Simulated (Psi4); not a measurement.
**M06-2X/cc-pVTZ run of NaBr (SMILES [Na][Br])**

What is the vertical ionisation energy of NaBr at M06-2X/cc-pVTZ? Input form: a Python script.

The calculation is run with Psi4 1.11.

1 further run of the same task is left out (it didn't finish).

**Experimental background.**

The values below are compiled figures from reference works for the free diatomic molecule, not for the rock-salt crystal. They serve as a general guide rather than as fine tests of a calculation.

The equilibrium bond length is $250.2\ \mathrm{pm}$ for $\mathrm{Na^{79}Br}$ [3]; a rounded value of $2.50\ \text{Å}$ is also given [2].

The electric dipole moment is listed as $9.09\ \mathrm{D}$ [2], as $9.12\ \mathrm{D}$ [4] and, for $\mathrm{Na^{79}Br}$, as $30.44 \times 10^{-30}\ \mathrm{C\,m}$ [3]. All three correspond to about $9.1\ \mathrm{D}$.

For the stretching vibration, the harmonic frequency is given as $302\ \mathrm{cm^{-1}}$ [6]. The value of $298.5\ \mathrm{cm^{-1}}$ for $\mathrm{Na^{79}Br}$ [3] is listed as a fundamental but is most likely a harmonic frequency too. Anharmonicity places the true fundamental roughly 2 to 3 $\mathrm{cm^{-1}}$ below the harmonic frequency, so both values are best compared with a calculated harmonic frequency.

The dissociation energy $D_e$ of $\mathrm{Na^{79}Br}$ to neutral atoms is $360\ \mathrm{kJ\,mol^{-1}}$ [3]. An experimental bond energy of $88.5\ \mathrm{kcal\,mol^{-1}}$ [5] is higher by about $10\ \mathrm{kJ\,mol^{-1}}$. Two corrections matter in a comparison with theory. Zero-point motion makes the energy measured from the lowest vibrational level about $2\ \mathrm{kJ\,mol^{-1}}$ smaller than $D_e$. Spin-orbit splitting in the free bromine atom lowers the dissociation limit, so that a calculation without it overestimates the dissociation energy by about $15\ \mathrm{kJ\,mol^{-1}}$.

The electron affinity of the molecule is $0.788 \pm 0.01\ \mathrm{eV}$ [1]. The nuclear quadrupole coupling constant of $^{79}\mathrm{Br}$ has a magnitude of about $58\ \mathrm{MHz}$ [7], a rounded older value.

Sources

[1] a printed reference work, on electron affinities of molecules and radicals
[2] a printed reference work, on thermodynamic properties and molecular dipole moments tables
[3] a printed reference work, on ionic bonding in gas-phase alkali halide molecules
[4] a printed reference work, on molecular shape, bond polarity and dipole moments
[5] a printed reference work, on polar covalence and bond energies of gaseous halides
[6] a printed reference work, on vibrational frequencies versus valence and coordination number
[7] a printed reference work, on nuclear quadrupole coupling in diatomic halides

This is context; the session makes no direct comparison.

### 1 Starting point

The species is NaBr (2 atoms), meant as a singlet with charge 0. SMILES: `[Na][Br]`. The shape is that of a PBE0-D4/def2-TZVP optimisation.

Bond lengths: Na1–Br2 2.507 Å.

### 2 Energy and forces at M06-2X/cc-pVTZ

Input file brna.py:

```python
import psi4

psi4.set_memory(2200000000)
psi4.set_num_threads(1)
psi4.set_output_file('run.log', False)

molecule = psi4.geometry("""
0 1
Na
Br 1 2.507117
units angstrom
symmetry c1
""")

psi4.set_options({
    'puream': True,
    'e_convergence': 1e-09,
    'd_convergence': 1e-08,
    'scf_type': 'pk',
    'dft_radial_points': 99,
    'dft_spherical_points': 590,
})

result = psi4.gradient('m06-2x/cc-pVTZ')
print('gradient / Eh bohr^-1')
print(result.np.round(6))
```

The run is started by

```
$ python brna.py
```

run.log:

```text
[...]
  Running in c1 symmetry.
[...]
  Nuclear repulsion =   81.261953912781095
[...]
  Multiplicity = 1
[...]
  Nalpha       = 23
  Nbeta        = 23
[...]
    Number of basis functions: 77
[...]
   @RKS iter   1: -2736.25282436132829   -1.58108e+00   1.54809e-02 DIIS/ADIIS
[...]
   @RKS iter  10: -2736.59165555877735   -6.36646e-12   2.24600e-09 DIIS
[...]
    Orbital Energies [Eh]
    ---------------------
    Doubly Occupied:
       1A   -485.266772     2A    -63.255264     3A    -57.074621
       4A    -57.074331     5A    -57.074331     6A    -39.203799
       7A     -8.918731     8A     -6.736853     9A     -6.735590
      10A     -6.735590    11A     -2.770731    12A     -2.770270
      13A     -2.770270    14A     -2.769136    15A     -2.769133
      16A     -2.456300    17A     -1.335592    18A     -1.335592
      19A     -1.334330    20A     -0.739959    21A     -0.289040
      22A     -0.271742    23A     -0.271742
[...]
  @RKS Final Energy: -2736.59165555877735
   => Energetics <=
    Nuclear Repulsion Energy =             81.2619539127810953
    One-Electron Energy =               -3976.4016628711824524
    Two-Electron Energy =                1208.4475969110271762
    DFT Exchange-Correlation Energy =     -49.8995435114028112
    Empirical Dispersion Energy =           0.0000000000000000
    VV10 Nonlocal Energy =                  0.0000000000000000
    Total Energy =                      -2736.5916555587773473
[...]
 Multipole Moments:
 ------------------------------------------------------------------------------------
     Multipole            Electronic (a.u.)      Nuclear  (a.u.)        Total (a.u.)
 ------------------------------------------------------------------------------------
 L = 1.  Multiply by 2.5417464519 to convert [e a0] to [Debye]
 Dipole X            :         -0.0000000            0.0000000           -0.0000000
 Dipole Y            :          0.0000000            0.0000000            0.0000000
 Dipole Z            :         -0.5966120           -2.9502808           -3.5468928
 Magnitude           :                                                    3.5468928
[...]
  -Total Gradient:
     Atom            X                  Y                   Z
    ------   -----------------  -----------------  -----------------
       1       -0.000000000000    -0.000000000000     0.000766161262
       2        0.000000000001    -0.000000000001    -0.000621515648
[...]
```

On the terminal:

```text
gradient / Eh bohr^-1
[[-0.       -0.        0.000766]
 [ 0.       -0.       -0.000622]]
```

Wall time 77 s (1 thread of Intel Xeon 6975P-C (Granite Rapids), shared host); peak memory 1.6 GiB.

### 3 The doublet cation

Input file run.py:

```python
import psi4

psi4.set_memory(2200000000)
psi4.set_num_threads(1)
psi4.core.set_output_file('psi4.out', False)

geom = psi4.geometry("""
1 2
Na
Br 1 2.507117
symmetry c1
no_reorient
no_com
""")

options = {'basis': 'cc-pVTZ', 'reference': 'uks', 'puream': True, 'e_convergence': 1e-09, 'd_convergence': 1e-08, 'scf_type': 'pk', 'dft_radial_points': 99, 'dft_spherical_points': 590, 'maxiter': 100}
psi4.set_options(options)

E, wfn = psi4.gradient("m06-2x", return_wfn=True)
psi4.oeprop(wfn, "QUADRUPOLE", "DIPOLE", "WIBERG_LOWDIN_INDICES", title="M06-2X")
print('gradient / Eh bohr^-1')
print(E.np.round(6))
print(f'energy = {wfn.energy():.10f} Eh')
for k, v in sorted(psi4.core.scalar_variables().items()):
    print(f'{k:45s} {v:18.10f}')
```

The run is started by

```
$ python run.py
```

psi4.out (excerpt; [...] marks lines left out):

```text
[...]
  Running in c1 symmetry.
[...]
  Nuclear repulsion =   81.261953912781095
[...]
  Multiplicity = 2
[...]
  Nalpha       = 23
  Nbeta        = 22
[...]
    Number of basis functions: 77
[...]
   @UKS iter   1: -2736.09511876500801   -1.42338e+00   1.31872e-02 ADIIS/DIIS
[...]
   @UKS iter   9: -2736.26977027106159   -1.09139e-11   4.80926e-09 DIIS
[...]
   @S^2 Observed:                7.534622653E-01
[...]
  @UKS Final Energy: -2736.26977027106159
   => Energetics <=
    Nuclear Repulsion Energy =             81.2619539127810953
    One-Electron Energy =               -3962.0647612166794715
    Two-Electron Energy =                1194.2942643929698079
    DFT Exchange-Correlation Energy =     -49.7612273601332475
    Empirical Dispersion Energy =           0.0000000000000000
    VV10 Nonlocal Energy =                  0.0000000000000000
    Total Energy =                      -2736.2697702710615886
[...]
  -Total Gradient:
     Atom            X                  Y                   Z
    ------   -----------------  -----------------  -----------------
       1       -0.000000000000    -0.000000000000     0.025505875676
       2        0.000000000002     0.000000000001    -0.025295354891
[...]
 Multipole Moments:
 ------------------------------------------------------------------------------------
     Multipole            Electronic (a.u.)      Nuclear  (a.u.)        Total (a.u.)
 ------------------------------------------------------------------------------------
 L = 1.  Multiply by 2.5417464519 to convert [e a0] to [Debye]
 Dipole X            :          0.0000000            0.0000000            0.0000000
 Dipole Y            :         -0.0000000            0.0000000           -0.0000000
 Dipole Z            :         -0.0144769           -2.9502808           -2.9647577
 Magnitude           :                                                    2.9647577
 L = 2.  Multiply by 1.3450342976 to convert [e a0^2] to [Debye ang]
 Quadrupole XX       :        -14.1064627            0.0000000          -14.1064627
 Quadrupole XY       :          0.0196506            0.0000000            0.0196506
[...]
```

The script printed:

```text
gradient / Eh bohr^-1
[[-0.       -0.        0.025506]
 [ 0.        0.       -0.025295]]
energy = -2736.2697702711 Eh
CURRENT ENERGY                                  -2736.2697702711
CURRENT REFERENCE ENERGY                        -2736.2697702711
DD SOLVATION ENERGY                                 0.0000000000
DFT FUNCTIONAL TOTAL ENERGY                     -2736.2697702711
DFT TOTAL ENERGY                                -2736.2697702711
DFT VV10 ENERGY                                     0.0000000000
DFT XC ENERGY                                     -49.7612273601
GRID ELECTRONS ALPHA                               22.9999996630
GRID ELECTRONS BETA                                21.9999997556
GRID ELECTRONS TOTAL                               44.9999994186
NUCLEAR REPULSION ENERGY                           81.2619539128
ONE-ELECTRON ENERGY                             -3962.0647612167
PCM POLARIZATION ENERGY                             0.0000000000
PE ENERGY                                           0.0000000000
SCF ITERATION ENERGY                            -2736.2697702711
SCF ITERATIONS                                      9.0000000000
SCF TOTAL ENERGY                                -2736.2697702711
TWO-ELECTRON ENERGY                              1194.2942643930
XC GRID RADIAL POINTS                              99.0000000000
XC GRID SPHERICAL POINTS                          590.0000000000
XC GRID TOTAL POINTS                           113621.0000000000
```

It took 80 s on 1 thread of Intel Xeon 6975P-C (Granite Rapids), shared host; peak memory 1.6 GiB.

### 4 What came out

At M06-2X/cc-pVTZ:

```
                                          quantity           value
                        singlet NaBr: total energy  -2736.59166 Eh
                       singlet NaBr: dipole moment          9.02 D
                         singlet NaBr: HOMO energy        -7.39 eV
                         singlet NaBr: LUMO energy        -1.66 eV
                       singlet NaBr: HOMO–LUMO gap         5.74 eV
            singlet NaBr: largest force on an atom      0.039 eV/Å
                      doublet cation: total energy  -2736.26977 Eh
doublet cation: HOMO energy (highest over α and β)       -15.44 eV
 doublet cation: LUMO energy (lowest over α and β)       -10.07 eV
                              doublet cation: ⟨S²⟩           0.753
          doublet cation: largest force on an atom      1.312 eV/Å
vertical ionisation energy (to the doublet cation)        8.759 eV
```

In words: Removing an electron at fixed nuclei costs 8.76 eV (845 kJ/mol). −ε(HOMO) before ionisation, 7.39 eV, is 1.36 eV below this ionisation energy.
